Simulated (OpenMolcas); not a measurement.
# GeH3Br (SMILES [GeH3][Br]) at TM/def2-TZVP

Aim: the vertical ionisation energy of GeH3Br at TM/def2-TZVP, from 2 runs. 

The calculation is run with OpenMolcas 26.06.

**What is known from experiment.**

The values concern the free molecule in the gas phase, which has $C_{3v}$ symmetry and therefore three $a_1$ and three doubly degenerate $e$ fundamentals. A reference work on vibrational spectroscopy gives all six. The Ge–H stretches are at $2116\ \mathrm{cm^{-1}}$ ($\nu_1$, $a_1$) and $2127.0\ \mathrm{cm^{-1}}$ ($\nu_4$, $e$) [1]. The GeH$_3$ deformations follow at $833\ \mathrm{cm^{-1}}$ ($\nu_2$, $a_1$) and $871.4\ \mathrm{cm^{-1}}$ ($\nu_5$, $e$), and the GeH$_3$ rock at $578.1\ \mathrm{cm^{-1}}$ ($\nu_6$, $e$) [1]. The Ge–Br stretch is the lowest, at $305\ \mathrm{cm^{-1}}$ ($\nu_3$, $a_1$) [1]. These are observed fundamentals, not harmonic wavenumbers. The difference matters most for the two Ge–H stretches, where anharmonicity places the fundamental below the harmonic value by some tens of $\mathrm{cm^{-1}}$, more than the separation between the two modes.

For the Ge–Br bond length, one reference work gives $2.297\ \mathrm{Å}$ [2], and another gives $2.299\ \mathrm{Å}$, from microwave and infrared spectroscopy [3]. The two compiled values differ by only $0.002\ \mathrm{Å}$. They serve to check a calculated bond length to about a hundredth of an ångström, but not to decide between methods whose results differ by a few thousandths.

Sources

[1] a printed reference work, on vibrational frequencies of small polyatomic molecules
[2] a printed reference work, on bond lengths, covalent radii and electronegativity differences
[3] a printed reference work, on gas-phase molecular structures, bond lengths and angles

The runs below aren't set against these values.

## 1. The structure to begin with

GeH3Br: 5 atoms, total charge 0, spin state singlet. SMILES: `[GeH3][Br]`. The shape comes from GFN2-xTB, which is rough for such elements, and wasn't checked as a minimum.

Bond lengths: Ge1–Br2 2.258 Å, Ge1–H3 1.499 Å, Ge1–H4 1.499 Å, Ge1–H5 1.499 Å. Angles: Br2–Ge1–H3 107.3°, Br2–Ge1–H4 107.3°, Br2–Ge1–H5 107.3°, H3–Ge1–H4 111.6°, H3–Ge1–H5 111.6°, H4–Ge1–H5 111.6°.

## 2. The energy at TM/def2-TZVP

Contents of job.input:

```
&gateway
baslib=$CurrDir
coord
5
bohr
Ge     0.25513192     0.02507667    -0.23680158
Br    -2.86338861    -0.28207942     2.65967614
H      0.23816218     2.68373235    -1.21203254
H     -0.31722832    -1.84019640    -2.28928982
H      2.68734173    -0.58651430     1.07844780
basis=def2-TZVP
group=NoSym
&seward
gridinput
Grid=Fine
End of Grid
&scf
ksdft=2
1.0 MGGA_X_TM
1.0 MGGA_C_TM
prorbitals=1 1
```

The basis set def2-TZVP is read from a file made from the Basis Set Exchange's data (not shown).

Started as:

```bash
$ export MOLCAS_MEM=1860
$ pymolcas job.input > job.log
```

The program printed:

```text
--- Start Module: gateway ---
[...]
--- Stop Module: gateway /rc=_RC_ALL_IS_WELL_ ---
--- Start Module: seward ---
[...]
      Basis functions          114
--- Stop Module: seward /rc=_RC_ALL_IS_WELL_ ---
[...]
--- Start Module: scf ---
[...]
       Convergence after  13 Iterations
[...]
::    Total KS-DFT energy                           -4651.7798573795
[...]
      Total spin, S                                     0.0000000000
[...]
      Total electronic charge=   70.000000
      Total            charge=   -0.000000
[...]
      Dipole Moment (debye):
      Origin of the operator (angstrom)=   -0.6943   -0.0684    0.6449
                   X=  1.1993E+00               Y=  1.1792E-01               Z= -1.1132E+00           Total=  1.6405E+00
      Quadrupole Moment (debye*angstrom):
[...]
--- Stop Module: scf /rc=_RC_ALL_IS_WELL_ ---
[...]
```

It took 21 s on 1 thread of Intel Xeon Platinum 8488C (Sapphire Rapids), shared host; peak memory 0.69 GiB.

## 3. The doublet cation

Contents of job.inp:

```
>>> EXPORT MOLCAS_PRINT=2

&gateway
 baslib=$CurrDir
 coord
 5
 bohr
 Ge     0.25513192     0.02507667    -0.23680158
 Br    -2.86338861    -0.28207942     2.65967614
 H      0.23816218     2.68373235    -1.21203254
 H     -0.31722832    -1.84019640    -2.28928982
 H      2.68734173    -0.58651430     1.07844780
 basis=def2-TZVP
 group=NoSym

&seward
 gridinput
 Grid=Fine
 End of Grid

&scf
 uhf
 charge=1
 spin=2
 ksdft=2
 1.0 MGGA_X_TM
 1.0 MGGA_C_TM
 prorbitals=1 1
```

The basis set def2-TZVP is read from a file made from the Basis Set Exchange's data (not shown).

Started as:

```bash
$ export MOLCAS_MEM=1860
$ pymolcas job.inp > job.log
```

The program printed:

```text
--- Start Module: gateway ---
[...]
--- Stop Module: gateway /rc=_RC_ALL_IS_WELL_ ---
--- Start Module: seward ---
[...]
      Basis functions          114
--- Stop Module: seward /rc=_RC_ALL_IS_WELL_ ---
[...]
--- Start Module: scf ---
[...]
       Convergence after  46 Iterations
[...]
::    Total KS-DFT energy                           -4651.3966437460
[...]
      Total spin, S                                     0.5020810346
[...]
      Total electronic charge=   69.000000
      Total            charge=    1.000000
[...]
      Dipole Moment (debye):
      Origin of the operator (angstrom)=   -0.6943   -0.0684    0.6449
                   X=  9.2824E-01               Y=  4.0936E-01               Z= -9.8772E-01           Total=  1.4159E+00
      Center of Charge (angstrom)
[...]
--- Stop Module: scf /rc=_RC_ALL_IS_WELL_ ---
[...]
```

It took 69 s on 1 thread of Intel Xeon Platinum 8488C (Sapphire Rapids), shared host; peak memory 0.69 GiB.

## 4. Summary of results

Level: TM/def2-TZVP.

```
                                          quantity           value
                      singlet GeH3Br: total energy  -4651.77986 Eh
                     singlet GeH3Br: dipole moment          1.64 D
                       singlet GeH3Br: HOMO energy        -7.10 eV
                       singlet GeH3Br: LUMO energy        -0.96 eV
                     singlet GeH3Br: HOMO–LUMO gap         6.13 eV
                      doublet cation: total energy  -4651.39664 Eh
doublet cation: HOMO energy (highest over α and β)       -13.87 eV
 doublet cation: LUMO energy (lowest over α and β)       -13.66 eV
                              doublet cation: ⟨S²⟩           0.754
vertical ionisation energy (to the doublet cation)       10.428 eV
```

In words: Removing an electron at fixed nuclei costs 10.43 eV (240 kcal/mol). The negative HOMO energy of the first species, 7.10 eV, lies 3.33 eV below that difference. Mulliken charges (singlet GeH3Br) run from -0.29 on Br2 to +0.22 on Ge1.
